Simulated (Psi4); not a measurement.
# HO2 (hydroperoxy), step by step, part 2 of 2

Psi4 1.11. Earlier steps stand in the parts before.

### 3 The harmonic vibrations at UHF/6-31G(d) (Cartesian functions) (run 2)

input.in reads:

```
memory 1.6 GB

molecule molecule1 {
  0 2
  O
  O 1 R2
  H 2 R3 1 A3

  R2 = 1.309222
  R3 = 0.953408
  A3 = 105.62601
  units angstrom
  symmetry c1
}

set basis 6-31G*
set reference uhf
set t 298.15
set rotational_symmetry_number 1
set scf_type pk

e, wfn = frequencies("scf", return_wfn=True)
print_variables()
```

Run with:

```sh
$ psi4 -n 1 input.in input.out
```

input.out, cut to the lines that bear on the results:

```text
[...]
  Running in c1 symmetry.
[...]
  Nuclear repulsion =   32.640611461422566
[...]
  Multiplicity = 2
[...]
  Nalpha       = 9
  Nbeta        = 8
[...]
    Number of basis functions: 32
[...]
   @UHF iter   1:  -150.10599054006417   -6.85259e-01   9.42641e-03 ADIIS/DIIS
[...]
  -Total Gradient:
     Atom            X                  Y                   Z
    ------   -----------------  -----------------  -----------------
       1       -0.000014446963     0.000369249356     0.000000000000
       2        0.000047809040    -0.000357954458     0.000000000000
       3       -0.000033362076    -0.000011294898    -0.000000000000
[...]
   @UHF iter  17:  -150.17052986793357   -4.83169e-13   7.10170e-09 DIIS
[...]
   @S^2 Observed:                7.594151547E-01
[...]
  @UHF Final Energy:  -150.17052986793357
   => Energetics <=
    Nuclear Repulsion Energy =             32.6406114614225658
    One-Electron Energy =                -271.8131005695353224
    Two-Electron Energy =                  89.0019592401791897
    Total Energy =                       -150.1705298679335669
  UHF NO Occupations:
  HONO-2 :    7  A 1.9981297
  HONO-1 :    8  A 1.9980410
  HONO-0 :    9  A 1.0000000
  LUNO+0 :   10  A 0.0019590
  LUNO+1 :   11  A 0.0018703
[...]
 Multipole Moments:
 ------------------------------------------------------------------------------------
     Multipole            Electronic (a.u.)      Nuclear  (a.u.)        Total (a.u.)
 ------------------------------------------------------------------------------------
 L = 1.  Multiply by 2.5417464519 to convert [e a0] to [Debye]
 Dipole X            :         -0.1002046            0.8341977            0.7339931
 Dipole Y            :          0.4514830           -0.8280630           -0.3765800
 Dipole Z            :          0.0000000            0.0000000            0.0000000
 Magnitude           :                                                    0.8249597
[...]
  ==> Harmonic Vibrational Analysis <==
[...]
  Freq [cm^-1]                1249.0787           1622.3706           4015.4153
[...]
  Total E_0, Enthalpy at 0 [K]                                                         -150.15484044 [Eh]
[...]
  Total H, Enthalpy at  298.15 [K]                                                     -150.15104700 [Eh]
[...]
  Total G, Gibbs energy at  298.15 [K]                                                 -150.17696547 [Eh]
[...]
```

It took 3 s on 1 thread of Intel Xeon at 2.60GHz (Ice Lake), shared host; peak memory 0.23 GiB.

### 4 The energy at UCCSD(T)/def2-TZVP (run 3)

input.in reads:

```
memory 1600 mb

molecule {
  0 2
  O
  O 1 R2
  H 2 R3 1 A3

  R2 = 1.309222
  R3 = 0.953408
  A3 = 105.62601
  units angstrom
  symmetry c1
}

set reference uhf
set scf_type pk
set num_frozen_docc 2

energy("ccsd(t)/def2-TZVP")
```

Run with:

```sh
$ psi4 -i input.in -o input.out -n 1
```

input.out, cut to the lines that bear on the results:

```text
[...]
  Running in c1 symmetry.
[...]
  Nuclear repulsion =   32.640611461422566
[...]
  Multiplicity = 2
[...]
  Nalpha       = 9
  Nbeta        = 8
[...]
    Number of basis functions: 68
[...]
   @UHF iter   1:  -150.18257310910954   -7.15762e-01   4.54880e-03 DIIS/ADIIS
[...]
   @UHF iter  17:  -150.24420071962527   -1.62004e-12   5.96666e-09 DIIS
[...]
   @S^2 Observed:                7.621243888E-01
[...]
  @UHF Final Energy:  -150.24420071962527
   => Energetics <=
    Nuclear Repulsion Energy =             32.6406114614225658
    One-Electron Energy =                -271.9441639234196373
    Two-Electron Energy =                  89.0593517423718026
    Total Energy =                       -150.2442007196252689
  UHF NO Occupations:
  HONO-2 :    7  A 1.9979132
  HONO-1 :    8  A 1.9971695
  HONO-0 :    9  A 1.0000000
  LUNO+0 :   10  A 0.0028305
  LUNO+1 :   11  A 0.0020868
[...]
 Multipole Moments:
 ------------------------------------------------------------------------------------
     Multipole            Electronic (a.u.)      Nuclear  (a.u.)        Total (a.u.)
 ------------------------------------------------------------------------------------
 L = 1.  Multiply by 2.5417464519 to convert [e a0] to [Debye]
 Dipole X            :         -0.1256761            0.8341977            0.7085216
 Dipole Y            :          0.4466271           -0.8280630           -0.3814359
 Dipole Z            :         -0.0000000            0.0000000           -0.0000000
 Magnitude           :                                                    0.8046715
[...]
      * MP2 total energy                      = -150.679859781122673
[...]
      * CCSD total energy                     = -150.696790821891398
[...]
      * CCSD(T) total energy                     = -150.712965129572467
[...]
```

Wall time 23 s (1 thread of Intel Xeon at 2.60GHz (Ice Lake), shared host); peak memory 0.41 GiB.

### 5 Results

What follows sums up all 2 parts.

| quantity | value |
| --- | --- |
| run 1, UHF/6-31G*: total energy at the end | -150.17025 Eh |
| run 1, UHF/6-31G*: dipole moment | 2.10 D |
| run 1, UHF/6-31G*: HOMO energy (highest over α and β) | -13.04 eV |
| run 1, UHF/6-31G*: LUMO energy (lowest over α and β) | 3.80 eV |
| run 1, UHF/6-31G*: ⟨S²⟩ | 0.759 |
| run 2, UHF/6-31G*: total energy | -150.17053 Eh |
| run 2, UHF/6-31G*: HOMO energy (highest over α and β) | -13.03 eV |
| run 2, UHF/6-31G*: lowest harmonic wavenumber | 1249 cm⁻¹ |
| run 2, UHF/6-31G*: highest harmonic wavenumber | 4015 cm⁻¹ |
| run 2, UHF/6-31G*: zero-point energy | 41.2 kJ/mol |
| run 2, UHF/6-31G*: ideal-gas entropy at 298.15 K (symmetry number 1 as used) | 54.5 cal/(mol K) |
| run 3, UCCSD(T)/def2-TZVP: total energy | -150.71297 Eh |
| run 3, UCCSD(T)/def2-TZVP: HOMO energy (Hartree–Fock orbitals) (highest over α and β) | -13.15 eV |
| run 3, UCCSD(T)/def2-TZVP: LUMO energy (Hartree–Fock orbitals) (lowest over α and β) | 3.33 eV |
| run 3, UCCSD(T)/def2-TZVP: correlation energy (2 core orbitals frozen) | -468.8 mEh |
| run 3, UCCSD(T)/def2-TZVP: (T) correction | -16.17 mEh |
| run 3, UCCSD(T)/def2-TZVP: ⟨S²⟩ of the reference determinant | 0.762 |
| run 3, UCCSD(T)/def2-TZVP: T1 diagnostic | 0.045 |

In words: The optimisation (run 1, UHF/6-31G*) took 4 steps and changed the energy by -0.012 eV. All 3 modes (run 2, UHF/6-31G*) are real, so the shape is a minimum at this level. The triples (run 3, UCCSD(T)/def2-TZVP) make up 3.5 % of the correlation energy.
